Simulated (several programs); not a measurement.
**Si (diamond) from semi-empirical methods to plane-wave DFT**

Measured values to be reproduced:
- band gap: 1.12 eV (fundamental energy gap; 300 K; indirect gap; a printed reference work on silicon properties and semiconductor fabrication experiment design)
- bulk modulus: 99 GPa (bulk modulus; a printed reference work on pseudopotentials and Fermi surface experimental methods)
- volume: 20.02 Å³ an atom (from the lattice constants; cubic lattice constant; 300 K; a printed reference work on semiconductor heterojunctions, lattice matching and misfit strain)

Si built on the diamond prototype, relaxed with r2SCAN in the unnamed code, was computed with several methods. It is cubic, Fd-3m (No. 227); a = 5.444 Å in the conventional setting, 20.17 Å³ an atom. Si is surrounded by 4 Si at 2.36 Å. The values are computed, spin-unpolarised.

```
Si
1.0
     0.00000    2.72212    2.72212
     2.72212    0.00000    2.72212
     2.72212    2.72212    0.00000
Si
2
Direct
  0.00000 0.00000 0.00000
  0.25000 0.25000 0.25000
```

Gaps and times are for a single point on this cell; volume and bulk modulus come from each method's own relaxation or energy curve at fixed shape. Times are rough, from shared hosts (AMD EPYC 9B14; Arm Neoverse V2; Intel Xeon Platinum 8375C CPU @ 2.90GHz), and each method has its own mesh and cell size. A star marks a curve whose lowest point is an end point. PM6 (MOPAC), PM7 (MOPAC), GFN1-xTB (tblite), GFN2-xTB (tblite) treat a cluster of cells at its zone centre, which samples few k points: where these miss a band edge, the gap comes out too large for that reason alone. Gaps from k meshes are read at a limited set of points (mesh, symmetry points, PBE's band edges), so each method's own least gap may be somewhat smaller. Force fields have no electrons; where one was fitted to this phase, its volume and modulus reflect the fit. xTB and the PM methods were fitted mostly to molecules, and can miss a solid's gap by electronvolts. Minimal bases can be far off for gaps. Times of the plane-wave ladder aren't listed, since it ran on unlike processors and cards. GLLB-SC's gap includes the derivative discontinuity. G0W0 is at finite bands, cutoff and mesh. d marks a direct gap, i an indirect one (no mark: not told apart).

```json
{"method": "PBEsol", "kind": "semilocal", "gap (eV)": "–", "own volume (Å³/atom)": "20.05", "bulk modulus (GPa)": "–", "atoms computed": "2", "processor time": "–"}
{"method": "Si.sw (LAMMPS)", "kind": "force field", "gap (eV)": "–", "own volume (Å³/atom)": "20.02", "bulk modulus (GPa)": "101", "atoms computed": "2", "processor time": "–"}
{"method": "Si.tersoff (LAMMPS)", "kind": "force field", "gap (eV)": "–", "own volume (Å³/atom)": "20.03", "bulk modulus (GPa)": "98", "atoms computed": "2", "processor time": "–"}
{"method": "SiC_Erhart-Albe.tersoff (LAMMPS)", "kind": "force field", "gap (eV)": "–", "own volume (Å³/atom)": "20.00", "bulk modulus (GPa)": "99", "atoms computed": "2", "processor time": "–"}
{"method": "Si.edip (LAMMPS)", "kind": "force field", "gap (eV)": "–", "own volume (Å³/atom)": "20.02", "bulk modulus (GPa)": "–", "atoms computed": "2", "processor time": "–"}
{"method": "light PBE (260 eV and a coarse mesh)", "kind": "light plane-wave", "gap (eV)": "0.56 i", "own volume (Å³/atom)": "–", "bulk modulus (GPa)": "–", "atoms computed": "2", "processor time": "0.33 s"}
{"method": "non-self-consistent DFTB (CP2K)", "kind": "tight binding", "gap (eV)": "2.84 i", "own volume (Å³/atom)": "–", "bulk modulus (GPa)": "–", "atoms computed": "2", "processor time": "–"}
{"method": "LDA", "kind": "semilocal", "gap (eV)": "0.48 i", "own volume (Å³/atom)": "19.71", "bulk modulus (GPa)": "–", "atoms computed": "2", "processor time": "–"}
{"method": "PBE", "kind": "semilocal", "gap (eV)": "0.58 i", "own volume (Å³/atom)": "20.46", "bulk modulus (GPa)": "89", "atoms computed": "2", "processor time": "–"}
{"method": "r2SCAN", "kind": "semilocal", "gap (eV)": "0.77 i", "own volume (Å³/atom)": "20.17", "bulk modulus (GPa)": "97", "atoms computed": "2", "processor time": "–"}
{"method": "GFN1-xTB (tblite)", "kind": "tight binding", "gap (eV)": "0.43", "own volume (Å³/atom)": "22.20*", "bulk modulus (GPa)": "86*", "atoms computed": "cluster", "processor time": "–"}
{"method": "PBE/SZV (CP2K)", "kind": "small basis", "gap (eV)": "2.66 i", "own volume (Å³/atom)": "21.33", "bulk modulus (GPa)": "88", "atoms computed": "2", "processor time": "–"}
{"method": "GFN2-xTB (tblite)", "kind": "tight binding", "gap (eV)": "1.67", "own volume (Å³/atom)": "19.60", "bulk modulus (GPa)": "120", "atoms computed": "cluster", "processor time": "–"}
{"method": "PBE/single zeta (GPAW)", "kind": "small basis", "gap (eV)": "1.69 i", "own volume (Å³/atom)": "–", "bulk modulus (GPa)": "–", "atoms computed": "2", "processor time": "–"}
{"method": "GLLB-SC (GPAW)", "kind": "model potential", "gap (eV)": "1.06", "own volume (Å³/atom)": "–", "bulk modulus (GPa)": "–", "atoms computed": "2", "processor time": "–"}
{"method": "PBE/DZVP (CP2K)", "kind": "small basis", "gap (eV)": "0.64 i", "own volume (Å³/atom)": "20.43", "bulk modulus (GPa)": "90", "atoms computed": "2", "processor time": "–"}
{"method": "G0W0@r2SCAN (180 eV screening cutoff)", "kind": "many-body", "gap (eV)": "1.20", "own volume (Å³/atom)": "–", "bulk modulus (GPa)": "–", "atoms computed": "2", "processor time": "–"}
{"method": "PM7 (MOPAC)", "kind": "semi-empirical", "gap (eV)": "6.65", "own volume (Å³/atom)": "18.11*", "bulk modulus (GPa)": "188*", "atoms computed": "cluster", "processor time": "–"}
{"method": "G0W0@LDA (140 eV screening cutoff)", "kind": "many-body", "gap (eV)": "1.01", "own volume (Å³/atom)": "–", "bulk modulus (GPa)": "–", "atoms computed": "2", "processor time": "–"}
{"method": "G0W0@PBE (260 eV screening cutoff)", "kind": "many-body", "gap (eV)": "1.11", "own volume (Å³/atom)": "–", "bulk modulus (GPa)": "–", "atoms computed": "2", "processor time": "–"}
{"method": "LC-ωPBE", "kind": "hybrid", "gap (eV)": "5.48 i", "own volume (Å³/atom)": "–", "bulk modulus (GPa)": "–", "atoms computed": "2", "processor time": "–"}
{"method": "G0W0@HSE06 (180 eV screening cutoff)", "kind": "many-body", "gap (eV)": "1.33", "own volume (Å³/atom)": "–", "bulk modulus (GPa)": "–", "atoms computed": "2", "processor time": "–"}
{"method": "G0W0@PBE0 (180 eV screening cutoff)", "kind": "many-body", "gap (eV)": "1.48", "own volume (Å³/atom)": "–", "bulk modulus (GPa)": "–", "atoms computed": "2", "processor time": "–"}
{"method": "PBE0", "kind": "hybrid", "gap (eV)": "1.80 i", "own volume (Å³/atom)": "–", "bulk modulus (GPa)": "–", "atoms computed": "2", "processor time": "–"}
{"method": "HSE06", "kind": "hybrid", "gap (eV)": "1.14 i", "own volume (Å³/atom)": "20.14", "bulk modulus (GPa)": "–", "atoms computed": "2", "processor time": "–"}
{"method": "DDH-PBE0", "kind": "hybrid", "gap (eV)": "0.94 i", "own volume (Å³/atom)": "–", "bulk modulus (GPa)": "–", "atoms computed": "2", "processor time": "–"}
{"method": "r2SCAN0", "kind": "hybrid", "gap (eV)": "1.87 i", "own volume (Å³/atom)": "–", "bulk modulus (GPa)": "–", "atoms computed": "2", "processor time": "–"}
{"method": "PM6 (MOPAC)", "kind": "semi-empirical", "gap (eV)": "3.60", "own volume (Å³/atom)": "–", "bulk modulus (GPa)": "–", "atoms computed": "cluster", "processor time": "–"}
```

Against HSE06 (1.14 eV) and with closed or daggered gaps left aside, the nearest gap at the points sampled is that of G0W0@PBE (260 eV screening cutoff) (-0.03 eV) and the farthest that of PM7 (MOPAC) (+5.51 eV). HSE06 is only a yardstick of convenience, and nearness to it can be luck.

Volumes against r2SCAN's: PBEsol -0.6 %, Si.sw (LAMMPS) -0.7 %, Si.tersoff (LAMMPS) -0.7 %, SiC_Erhart-Albe.tersoff (LAMMPS) -0.8 %, Si.edip (LAMMPS) -0.8 %, LDA -2.3 %, PBE +1.4 %, PBE/SZV (CP2K) +5.8 %, GFN2-xTB (tblite) -2.8 %, PBE/DZVP (CP2K) +1.3 %, HSE06 -0.2 %.

Comparison with experiment:
- Band gap, measured 1.12 eV: light PBE (260 eV and a coarse mesh) -0.56 eV, non-self-consistent DFTB (CP2K) +1.72 eV, LDA -0.64 eV, PBE -0.54 eV, r2SCAN -0.35 eV, GFN1-xTB (tblite) -0.69 eV, PBE/SZV (CP2K) +1.54 eV, GFN2-xTB (tblite) +0.55 eV, PBE/single zeta (GPAW) +0.57 eV, GLLB-SC (GPAW) -0.06 eV, PBE/DZVP (CP2K) -0.48 eV, G0W0@r2SCAN (180 eV screening cutoff) +0.08 eV, PM7 (MOPAC) +5.53 eV, G0W0@LDA (140 eV screening cutoff) -0.11 eV, G0W0@PBE (260 eV screening cutoff) -0.01 eV, LC-ωPBE +4.36 eV, G0W0@HSE06 (180 eV screening cutoff) +0.21 eV, G0W0@PBE0 (180 eV screening cutoff) +0.36 eV, PBE0 +0.68 eV, HSE06 +0.02 eV, DDH-PBE0 -0.18 eV, r2SCAN0 +0.75 eV, PM6 (MOPAC) +2.48 eV.
- Bulk modulus, measured 99 GPa: Si.sw (LAMMPS) +2.5 %, Si.tersoff (LAMMPS) -1.3 %, SiC_Erhart-Albe.tersoff (LAMMPS) +0.1 %, PBE -10.0 %, r2SCAN -1.8 %, PBE/SZV (CP2K) -10.8 %, GFN2-xTB (tblite) +21.2 %, PBE/DZVP (CP2K) -9.4 %.
- Volume, measured 20.02 Å³ an atom: PBEsol +0.1 %, Si.sw (LAMMPS) 0.0 %, Si.tersoff (LAMMPS) 0.0 %, SiC_Erhart-Albe.tersoff (LAMMPS) -0.1 %, Si.edip (LAMMPS) 0.0 %, LDA -1.6 %, PBE +2.2 %, r2SCAN +0.7 %, PBE/SZV (CP2K) +6.5 %, GFN2-xTB (tblite) -2.1 %, PBE/DZVP (CP2K) +2.0 %, HSE06 +0.6 %.
The calculations are for a static lattice; samples hold vibrations, temperature and, in optical gaps, excitons. A measured value is shown where most reports agree with it, and only for the quantities listed.
